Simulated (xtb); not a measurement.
# GFN-FF run of WF6 (tungsten hexafluoride)

Aim: the energy change on altering one bond length of WF6 (tungsten hexafluoride) at GFN-FF, from 2 runs. 

The calculation is run with xtb 6.7.1 later snapshot.

4 further runs of the same task are left out: 4 set aside as unsound or not needed.

**Experimental background.**

The standard enthalpy of formation of gaseous $\mathrm{WF_6}$ from the elements is compiled as $-1721.7\ \mathrm{kJ\,mol^{-1}}$ [4]. A second reference work gives $-1721\ \mathrm{kJ\,mol^{-1}}$ [3], without stating the physical state; the two figures may share one origin, so their closeness is not independent confirmation.

Photoelectron spectroscopy of the gas resolves six bands, all assigned to ionisation from fluorine 2p orbitals. Four of $\pi$ type lie at $15.35$, $16.07$, $16.83$ and $17.22\ \mathrm{eV}$, and two of $\sigma$ type at $18.45$ and $19.36\ \mathrm{eV}$ [1]. The first of these is the one to set beside a calculated lowest vertical ionisation energy; the others correspond to excited states of the cation. The $\pi$ bands span $1.87\ \mathrm{eV}$, and a gap of $1.23\ \mathrm{eV}$ separates them from the first $\sigma$ band.

The electronic absorption spectrum of the gas also shows six bands, assigned to charge transfer from fluorine 2p orbitals into the empty $t_{2g}\,\pi^*$ level. Those starting from $\pi$ orbitals have maxima at $7.23$, $8.05$, $8.60$ and $8.94\ \mathrm{eV}$, and those starting from $\sigma$ orbitals at $10.03$ and $11.05\ \mathrm{eV}$ [1]. These are excitation energies of the neutral molecule. The attraction between the promoted electron and the hole left on fluorine places each of them several electronvolts below the difference between the ionisation energy of the orbital it starts from and the electron affinity, so they call for an excited-state calculation, not a subtraction of those two quantities. As compiled values, both sets of bands are better suited to testing the order and spacing of levels than to testing agreement at the level of hundredths of an electronvolt.

The electron affinity is the least certain quantity here. One compiled value is $3.51 \pm 0.1\ \mathrm{eV}$, the first of several that the reference work lists [2]. Determinations for this molecule are known to disagree by more than $1\ \mathrm{eV}$, far beyond the quoted uncertainty, so this figure is a doubtful benchmark for a calculated electron affinity.

Sources

[1] a printed reference work, on electronic spectra of transition-metal halide and oxide molecules
[2] a printed reference work, on electron affinities of high-valent halides and oxides
[3] a printed reference work, on high-valent metal fluorides as organic fluorinating agents
[4] a printed reference work, on thermochemistry of gases and solids in plasma processing

This is context; the session makes no direct comparison.

### Step 1. The molecule

The species is WF6 (7 atoms), meant as a singlet with charge 0. As SMILES, `[F][W]([F])([F])([F])([F])[F]`. Geometry: a GFN2-xTB relaxation, a rough one for these elements and not checked as a minimum.

Bond lengths: F1–W2 1.837 Å, W2–F3 1.837 Å, W2–F4 1.838 Å, W2–F5 1.837 Å, W2–F6 1.837 Å, W2–F7 1.837 Å. Some angles: F1–W2–F3 90.1°, F1–W2–F4 89.9°, F1–W2–F5 90.0°, F1–W2–F6 89.9°, F1–W2–F7 179.8°, F3–W2–F4 89.9°, F3–W2–F5 179.8°, F3–W2–F6 89.9°, F3–W2–F7 90.0°, F4–W2–F5 90.1°.

### Step 2. Energy and gradient at GFN-FF

Contents of struc.xyz:

```xyz
7

F     -1.05402000    -0.12182000    -1.49990000
W      0.00022000     0.00000000    -0.00011000
F     -1.44234000    -0.42813000     1.05428000
F      0.41526000    -1.78383000    -0.15017000
F      1.44603000     0.42712000    -1.05030000
F     -0.42257000     1.78176000     0.14883000
F      1.05742000     0.12488000     1.49736000
```

Command:

```bash
$ xtb struc.xyz --grad --gfnff > out.txt
```

What it wrote, cut to the lines that bear on the results:

```text
* xtb version 6.7.1
[...]
         ::                     SUMMARY                     ::
         :::::::::::::::::::::::::::::::::::::::::::::::::::::
         :: total energy              -0.701569445840 Eh    ::
         :: gradient norm              0.026881868260 Eh/a0 ::
         ::.................................................::
         :: bond energy               -0.532112884271 Eh    ::
         :: angle energy               0.000002438953 Eh    ::
         :: torsion energy             0.000000000000 Eh    ::
         :: repulsion energy           0.017870729233 Eh    ::
         :: electrostat energy        -0.184844825721 Eh    ::
         :: dispersion energy         -0.002484904033 Eh    ::
         :: HB energy                  0.000000000000 Eh    ::
         :: XB energy                  0.000000000000 Eh    ::
         :: bonded atm energy          0.000000000000 Eh    ::
         :: external energy            0.000000000000 Eh    ::
         :: add. restraining           0.000000000000 Eh    ::
         :: total charge              -0.000000000000 e     ::
[...]
molecular dipole:
                 x           y           z       tot (Debye)
 q only:        0.000      -0.000      -0.000       0.001
           -------------------------------------------------
          | TOTAL ENERGY               -0.701569445840 Eh   |
          | GRADIENT NORM               0.026881868260 Eh/α |
           -------------------------------------------------
########################################################################
[WARNING] Runtime exception occurred
-1- gfnff_setup: Could not read topology file.
########################################################################
[...]
```

Standard error:

```text
normal termination of xtb
```

Run time: 0.009 s. Hardware: 1 thread of Arm Neoverse V2, shared host.

### Step 3. The distorted shape, same level

Contents of xtb.inp:

```
$chrg 0
$spin 0
$end
```

Contents of start.xyz:

```xyz
7

F     -1.27088900    -0.18588700    -1.34237300
W     -0.21664900    -0.06406700     0.15741700
F     -1.65920900    -0.49219700     1.21180700
F      0.19839100    -1.84789700     0.00735700
F      1.44603000     0.42712000    -1.05030000
F     -0.63943900     1.71769300     0.30635700
F      0.84055100     0.06081300     1.65488700
```

Command:

```bash
$ xtb --grad --gfnff -I xtb.inp -- start.xyz | tee xtb.out
```

What it wrote, cut to the lines that bear on the results:

```text
* xtb version 6.7.1
[...]
         ::                     SUMMARY                     ::
         :::::::::::::::::::::::::::::::::::::::::::::::::::::
         :: total energy              -0.697400088387 Eh    ::
         :: gradient norm              0.047423796600 Eh/a0 ::
         ::.................................................::
         :: bond energy               -0.528895583217 Eh    ::
         :: angle energy               0.000002239616 Eh    ::
         :: torsion energy             0.000000000000 Eh    ::
         :: repulsion energy           0.014967199694 Eh    ::
         :: electrostat energy        -0.181013973599 Eh    ::
         :: dispersion energy         -0.002459970880 Eh    ::
         :: HB energy                  0.000000000000 Eh    ::
         :: XB energy                  0.000000000000 Eh    ::
         :: bonded atm energy          0.000000000000 Eh    ::
         :: external energy            0.000000000000 Eh    ::
         :: add. restraining           0.000000000000 Eh    ::
         :: total charge               0.000000000000 e     ::
[...]
molecular dipole:
                 x           y           z       tot (Debye)
 q only:        0.103       0.030      -0.074       0.331
           -------------------------------------------------
          | TOTAL ENERGY               -0.697400088387 Eh   |
          | GRADIENT NORM               0.047423796600 Eh/α |
           -------------------------------------------------
########################################################################
[WARNING] Runtime exception occurred
-1- gfnff_setup: Could not read topology file.
########################################################################
[...]
```

Standard error:

```text
normal termination of xtb
```

Wall time 0.013 s (1 thread of Arm Neoverse V2, shared host).

### Step 4. Summary of results

Level: GFN-FF.

| quantity | value |
| --- | --- |
| first shape: steric energy (arbitrary zero) | -0.70157 Eh |
| first shape: dipole moment (from atomic charges) | 0.00 D |
| first shape: dispersion energy | -6.52 kJ/mol |
| first shape: largest force on an atom | 0.565 eV/Å |
| distorted shape: steric energy (arbitrary zero) | -0.69740 Eh |
| distorted shape: dipole moment (from atomic charges) | 0.33 D |
| distorted shape: dispersion energy | -6.46 kJ/mol |
| distorted shape: largest force on an atom | 1.708 eV/Å |
| energy change with the W2–F5 bond stretched from 1.837 to 2.113 Å | 0.113 eV |

With the W2–F5 bond stretched from 1.837 to 2.113 Å the energy rises by 0.11 eV (2.6 kcal/mol). The first shape isn't relaxed at this level, so the change isn't measured from a minimum. The largest force (first shape) is 0.57 eV/Å: the shape isn't a stationary point for this species at this level.
